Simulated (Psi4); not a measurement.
# GeH3Cl (chlorogermane) at wB97X/def2-TZVP, part 2 of 2

Psi4 1.11. The steps go on from the part before.

### 3 The distorted shape at the same level

input.in reads:

```
memory 1.6 GB

molecule geom {
  Cl
  Ge 1 r2
  H 2 r3 1 a3
  H 2 r4 3 a4 1 d4
  H 2 r5 4 a5 3 d5

  r2 = 2.155134
  r3 = 1.531843
  a3 = 107.11447
  r4 = 1.531812
  a4 = 111.72742
  d4 = 117.00925
  r5 = 3.3701
  a5 = 111.72076
  d5 = -125.98986
  symmetry c1
}

set basis def2-TZVP
set reference rks
set puream true
set e_convergence 1e-09
set d_convergence 1e-08
set scf_type pk
set dft_radial_points 99
set dft_spherical_points 590

E, wfn = gradient("wb97x", return_wfn=True)
oeprop(wfn, "WIBERG_LOWDIN_INDICES", "LOWDIN_CHARGES", "DIPOLE")
```

Started as:

```sh
psi4 input.in input.out -n 1
```

input.out:

```text
Psi4 1.11 release

gradient() will perform analytic gradient computation.

   => Loading Basis Set <=

    Name: DEF2-TZVP
    Role: ORBITAL
    Keyword: BASIS

         ---------------------------------------------------------
                                   SCF
                              RKS Reference
                        1 Threads,   1525 MiB Core
         ---------------------------------------------------------

  ==> Geometry <==

    Molecular point group: c1
    Full point group: C1

    Geometry (in Angstrom), charge = 0, multiplicity = 1:

       Center              X                  Y                   Z               Mass
    ------------   -----------------  -----------------  -----------------  -----------------
         CL          -0.013703258160    -0.007911875853    -1.498780747372    34.968852682000
         GE          -0.013703258160    -0.007911875853     0.656353252628    73.921177761000
         H           -0.013703258160    -1.471922914233     1.107146615658     1.007825032230
         H           -1.281488048717     0.724214025398     1.107087534544     1.007825032230
         H            2.775754053926     1.602544177686     1.647783136011     1.007825032230

  Running in c1 symmetry.

  Rotational constants: A =      1.15341  B =      0.14169  C =      0.13262 [cm^-1]
  Rotational constants: A =  34578.28362  B =   4247.70077  C =   3975.85713 [MHz]
  Nuclear repulsion =  169.187764244260507

  Charge       = 0
  Multiplicity = 1
  Electrons    = 52
  Nalpha       = 26
  Nbeta        = 26

  ==> Algorithm <==

  SCF Algorithm Type is PK.
  DIIS enabled.
  MOM disabled.
  Fractional occupation disabled.
  Guess Type is SAD.
  Energy threshold   = 1.00e-09
  Density threshold  = 1.00e-08
  Integral threshold = 1.00e-12

  ==> Primary Basis <==

  Basis Set: DEF2-TZVP
    Blend: DEF2-TZVP
    Number of shells: 41
    Number of basis functions: 103
    Number of Cartesian functions: 115
    Spherical Harmonics?: true
    Max angular momentum: 3

  ==> DFT Potential <==

   => LibXC <=

    Version 7.1.2

   => Composite Functional: WB97X <=

    wB97X Hyb-GGA Exchange-Correlation Functional

    Deriv               =              1
    GGA                 =           TRUE
    Meta                =          FALSE

    Exchange Hybrid     =           TRUE
    MP2 Hybrid          =          FALSE

   => Exchange-Correlation Functionals <=

    1.0000   wB97X range-separated functional

   => Exact (HF) Exchange <=

    0.8423            HF,LR [omega = 0.3000]
    0.1577               HF

   => LibXC Density Thresholds  <==

    XC_HYB_GGA_XC_WB97X:  1.00E-14

   => Molecular Quadrature <=

    Radial Scheme          =       TREUTLER
    Pruning Scheme         =           NONE
    Nuclear Scheme         =       TREUTLER

    Blocking Scheme        =         OCTREE
    BS radius alpha        =              1
    Pruning alpha          =              1
    Radial Points          =             99
    Spherical Points       =            590
    Total Points           =         277425
    Total Blocks           =           2060
    Max Points             =            256
    Max Functions          =            101
    Weights Tolerance      =       1.00E-15

  ==> Integral Setup <==

  Using in-core PK algorithm.
   Calculation information:
      Number of atoms:                   5
      Number of AO shells:              41
      Number of primitives:             83
      Number of atomic orbitals:       115
      Number of basis functions:       103

      Integral cutoff                 1.00e-12
      Number of threads:                 1

  Performing in-core PK
  Using 43038138 doubles for integral storage.
  We computed 309934 shell quartets total.
  Whereas there are 371091 unique shell quartets.

  Computing range-separated integrals for PK
  We computed 309934 wK shell quartets total.
  Whereas there are 371091 wK unique shell quartets.

  ==> DiskJK: Disk-Based J/K Matrices <==

    J tasked:                  Yes
    K tasked:                  Yes
    wK tasked:                 Yes
    Omega:               3.000E-01
    Memory [MiB]:              858
    Schwarz Cutoff:          1E-12

  Cached 33.3% of DFT collocation blocks in 0.194 [GiB].

  Minimum eigenvalue in the overlap matrix is 8.9177309731E-03.
  Reciprocal condition number of the overlap matrix is 2.0368021069E-03.
    Using symmetric orthogonalization.

  ==> Pre-Iterations <==

  SCF Guess: Superposition of Atomic Densities via on-the-fly atomic UHF (no occupation information).

   -------------------------
    Irrep   Nso     Nmo
   -------------------------
     A        103     103
   -------------------------
    Total     103     103
   -------------------------

  ==> Iterations <==

                        Total Energy        Delta E     RMS |[F,P]|

   @RKS iter SAD: -2535.32490508613000   -2.53532e+03   0.00000e+00
   @RKS iter   1: -2536.95713855426175   -1.63223e+00   3.04596e-02 ADIIS/DIIS
   @RKS iter   2: -2527.86277025587469    9.09437e+00   7.42978e-02 ADIIS/DIIS
   @RKS iter   3: -2538.63606499959269   -1.07733e+01   1.07961e-02 ADIIS/DIIS
   @RKS iter   4: -2538.88511571289382   -2.49051e-01   1.42863e-03 ADIIS/DIIS
   @RKS iter   5: -2538.90351537470269   -1.83997e-02   1.04491e-03 ADIIS/DIIS
   @RKS iter   6: -2538.91442839798128   -1.09130e-02   8.73963e-05 DIIS
   @RKS iter   7: -2538.91449884019130   -7.04422e-05   3.40170e-05 DIIS
   @RKS iter   8: -2538.91450850536557   -9.66517e-06   9.11111e-06 DIIS
   @RKS iter   9: -2538.91450961816190   -1.11280e-06   2.66213e-06 DIIS
   @RKS iter  10: -2538.91450973938208   -1.21220e-07   8.57963e-07 DIIS
   @RKS iter  11: -2538.91450975672706   -1.73450e-08   2.08565e-07 DIIS
   @RKS iter  12: -2538.91450975812631   -1.39926e-09   5.93852e-08 DIIS
   @RKS iter  13: -2538.91450975819498   -6.86668e-11   1.05319e-08 DIIS
   @RKS iter  14: -2538.91450975820135   -6.36646e-12   1.84441e-09 DIIS
  Energy and wave function converged.

  ==> Post-Iterations <==

   Electrons on quadrature grid:
      Ntotal   =   51.9999997155 ; deviation = -2.845e-07

    Orbital Energies [Eh]
    ---------------------

    Doubly Occupied:

       1A   -398.631035     2A   -101.510609     3A    -49.881981
       4A    -44.404986     5A    -44.403540     6A    -44.402239
       7A     -9.560550     8A     -7.319588     9A     -7.313503
      10A     -7.312714    11A     -6.394080    12A     -4.571840
      13A     -4.568573    14A     -4.564744    15A     -1.401459
      16A     -1.400219    17A     -1.397099    18A     -1.395835
      19A     -1.394448    20A     -0.966105    21A     -0.697512
      22A     -0.512808    23A     -0.504147    24A     -0.460839
      25A     -0.437300    26A     -0.315011

    Virtual:

      27A     -0.097113    28A      0.048982    29A      0.090951
      30A      0.115414    31A      0.210123    32A      0.238698
      33A      0.253273    34A      0.258003    35A      0.282905
      36A      0.300016    37A      0.369332    38A      0.396435
      39A      0.401032    40A      0.426690    41A      0.449156
      42A      0.456020    43A      0.485878    44A      0.504506
      45A      0.519800    46A      0.564747    47A      0.594214
      48A      0.627227    49A      0.671911    50A      0.680792
      51A      0.941969    52A      0.943529    53A      0.975907
      54A      0.994755    55A      1.050100    56A      1.051948
      57A      1.078118    58A      1.126613    59A      1.152015
      60A      1.237694    61A      1.268064    62A      1.316766
      63A      1.353125    64A      1.562648    65A      1.564991
      66A      1.634930    67A      1.808685    68A      1.835215
      69A      1.844288    70A      1.877590    71A      1.901141
      72A      1.949802    73A      1.995021    74A      2.007778
      75A      2.026544    76A      2.179308    77A      2.183785
      78A      2.208685    79A      2.212247    80A      2.301317
      81A      2.313820    82A      2.327624    83A      2.334537
      84A      2.342313    85A      2.384207    86A      2.429313
      87A      2.455622    88A      2.505040    89A      2.634310
      90A      2.679862    91A      2.742988    92A      2.837891
      93A      2.855433    94A      2.919265    95A      2.985517
      96A      3.855197    97A      4.356420    98A      4.654115
      99A      5.551479   100A     10.792512   101A     10.800555
     102A     11.056703   103A     24.932397

    Final Occupation by Irrep:
              A
    DOCC [    26 ]
    NA   [    26 ]
    NB   [    26 ]

  @RKS Final Energy: -2538.91450975820135

   => Energetics <=

    Nuclear Repulsion Energy =            169.1877642442605065
    One-Electron Energy =               -3867.1644520897793882
    Two-Electron Energy =                1243.5968072219407077
    DFT Exchange-Correlation Energy =     -84.5346291346226053
    Empirical Dispersion Energy =           0.0000000000000000
    VV10 Nonlocal Energy =                  0.0000000000000000
    Total Energy =                      -2538.9145097582008930

Computation Completed

Properties will be evaluated at   0.000000,   0.000000,   0.000000 [a0]

Properties computed using the SCF density matrix

 Multipole Moments:

 ------------------------------------------------------------------------------------
     Multipole            Electronic (a.u.)      Nuclear  (a.u.)        Total (a.u.)
 ------------------------------------------------------------------------------------

 L = 1.  Multiply by 2.5417464519 to convert [e a0] to [Debye]
 Dipole X            :         -2.5031847            1.5289833           -0.9742014
 Dipole Y            :         -1.4452309            0.8827919           -0.5624390
 Dipole Z            :          1.4454474           -1.1601999            0.2852475
 Magnitude           :                                                    1.1605051

 ------------------------------------------------------------------------------------

	total time  =         12 seconds =       0.20 minutes

         ------------------------------------------------------------
                                   SCF GRAD
         ------------------------------------------------------------

  ==> Geometry <==

    Molecular point group: c1
    Full point group: C1

    Geometry (in Angstrom), charge = 0, multiplicity = 1:

       Center              X                  Y                   Z               Mass
    ------------   -----------------  -----------------  -----------------  -----------------
         CL          -0.013703258160    -0.007911875853    -1.498780747372    34.968852682000
         GE          -0.013703258160    -0.007911875853     0.656353252628    73.921177761000
         H           -0.013703258160    -1.471922914233     1.107146615658     1.007825032230
         H           -1.281488048717     0.724214025398     1.107087534544     1.007825032230
         H            2.775754053926     1.602544177686     1.647783136011     1.007825032230

  Nuclear repulsion =  169.187764244260507

  ==> Basis Set <==

  Basis Set: DEF2-TZVP
    Blend: DEF2-TZVP
    Number of shells: 41
    Number of basis functions: 103
    Number of Cartesian functions: 115
    Spherical Harmonics?: true
    Max angular momentum: 3

  ==> DirectJKGrad: Integral-Direct SCF Gradients <==

    Gradient:                    1
    J tasked:                  Yes
    K tasked:                  Yes
    wK tasked:                 Yes
    Omega:               3.000E-01
    Integrals threads:           1
    Schwarz Cutoff:          1E-12

  ==> DFT Potential <==

   => LibXC <=

    Version 7.1.2

   => Composite Functional: WB97X <=

    wB97X Hyb-GGA Exchange-Correlation Functional

    Deriv               =              1
    GGA                 =           TRUE
    Meta                =          FALSE

    Exchange Hybrid     =           TRUE
    MP2 Hybrid          =          FALSE

   => Exchange-Correlation Functionals <=

    1.0000   wB97X range-separated functional

   => Exact (HF) Exchange <=

    0.8423            HF,LR [omega = 0.3000]
    0.1577               HF

   => LibXC Density Thresholds  <==

    XC_HYB_GGA_XC_WB97X:  1.00E-14

   => Molecular Quadrature <=

    Radial Scheme          =       TREUTLER
    Pruning Scheme         =           NONE
    Nuclear Scheme         =       TREUTLER

    Blocking Scheme        =         OCTREE
    BS radius alpha        =              1
    Pruning alpha          =              1
    Radial Points          =             99
    Spherical Points       =            590
    Total Points           =         277425
    Total Blocks           =           2060
    Max Points             =            256
    Max Functions          =            101
    Weights Tolerance      =       1.00E-15

  -Total Gradient:
     Atom            X                  Y                   Z
    ------   -----------------  -----------------  -----------------
       1       -0.002188725688    -0.001262381905    -0.009909586597
       2       -0.018010079218    -0.010390336896     0.003799948599
       3       -0.005978538263    -0.000722538969    -0.001803606263
       4       -0.003606571532    -0.004820449694    -0.001807875736
       5        0.029688145139     0.017140364758     0.009863018197

	total time  =         11 seconds =       0.18 minutes

Properties will be evaluated at   0.000000,   0.000000,   0.000000 [a0]
OEProp: No title given, name of density matrix used for the following properties is 'SCF density'

 Multipole Moments:

 ------------------------------------------------------------------------------------
     Multipole            Electronic (a.u.)      Nuclear  (a.u.)        Total (a.u.)
 ------------------------------------------------------------------------------------

 L = 1.  Multiply by 2.5417464519 to convert [e a0] to [Debye]
 Dipole X            :         -2.5031847            1.5289833           -0.9742014
 Dipole Y            :         -1.4452309            0.8827919           -0.5624390
 Dipole Z            :          1.4454474           -1.1601999            0.2852475
 Magnitude           :                                                    1.1605051

 ------------------------------------------------------------------------------------
  Lowdin Charges: (a.u.)
   Center  Symbol    Alpha    Beta     Spin     Total
       1    CL     8.44665  8.44665  0.00000  0.10671
       2    GE    15.92861 15.92861  0.00000  0.14277
       3     H     0.52244  0.52244  0.00000 -0.04488
       4     H     0.52244  0.52244  0.00000 -0.04488
       5     H     0.57986  0.57986  0.00000 -0.15972

  Total alpha = 26.00000, Total beta = 26.00000, Total charge = -0.00000

  Wiberg Bond Indices using Orthogonal Lowdin Orbitals:

  Irrep: 1 Size: 5 x 5

                 1                   2                   3                   4                   5

    1     0.00000000000000     1.73930690090110     0.03409514837324     0.03409633700694     0.07205076977644
    2     1.73930690090110     0.00000000000000     0.97877702039199     0.97878208130492     0.85442423051183
    3     0.03409514837324     0.97877702039199     0.00000000000000     0.02033275611702     0.02442302834408
    4     0.03409633700694     0.97878208130492     0.02033275611702     0.00000000000000     0.02442220453985
    5     0.07205076977644     0.85442423051183     0.02442302834408     0.02442220453985     0.00000000000000

  Atomic Valences:

 #  #
 Irrep: 1
      1:    1.879549156057710
      2:    4.551290233109837
      3:    1.057627953226322
      4:    1.057633378968723
      5:    0.975320233172196

    Psi4 run time: 0:00:22.59
```

Wall time 24 s (1 thread of Intel Xeon Gold 6455B (Sapphire Rapids), shared host); peak memory 0.78 GiB.

### 4 Results

This closing draws on all 2 parts.

At wB97X/def2-TZVP:

| quantity | value |
| --- | --- |
| first shape: total energy | -2539.09369 Eh |
| first shape: dipole moment | 2.03 D |
| first shape: HOMO energy | -11.21 eV |
| first shape: LUMO energy | 1.79 eV |
| first shape: HOMO–LUMO gap | 13.01 eV |
| first shape: largest force on an atom | 0.065 eV/Å |
| distorted shape: total energy | -2538.91451 Eh |
| distorted shape: dipole moment | 2.95 D |
| distorted shape: HOMO energy | -8.57 eV |
| distorted shape: LUMO energy | -2.64 eV |
| distorted shape: HOMO–LUMO gap | 5.93 eV |
| distorted shape: largest force on an atom | 1.834 eV/Å |
| energy change with the Ge2–H5 bond stretched from 1.532 to 3.370 Å | 4.876 eV |

In words: With the Ge2–H5 bond stretched from 1.532 to 3.370 Å the energy rises by 4.88 eV (470 kJ/mol). The first shape isn't relaxed at this level, so the change isn't measured from a minimum. A restricted reference can't describe the breaking bond well at this length.
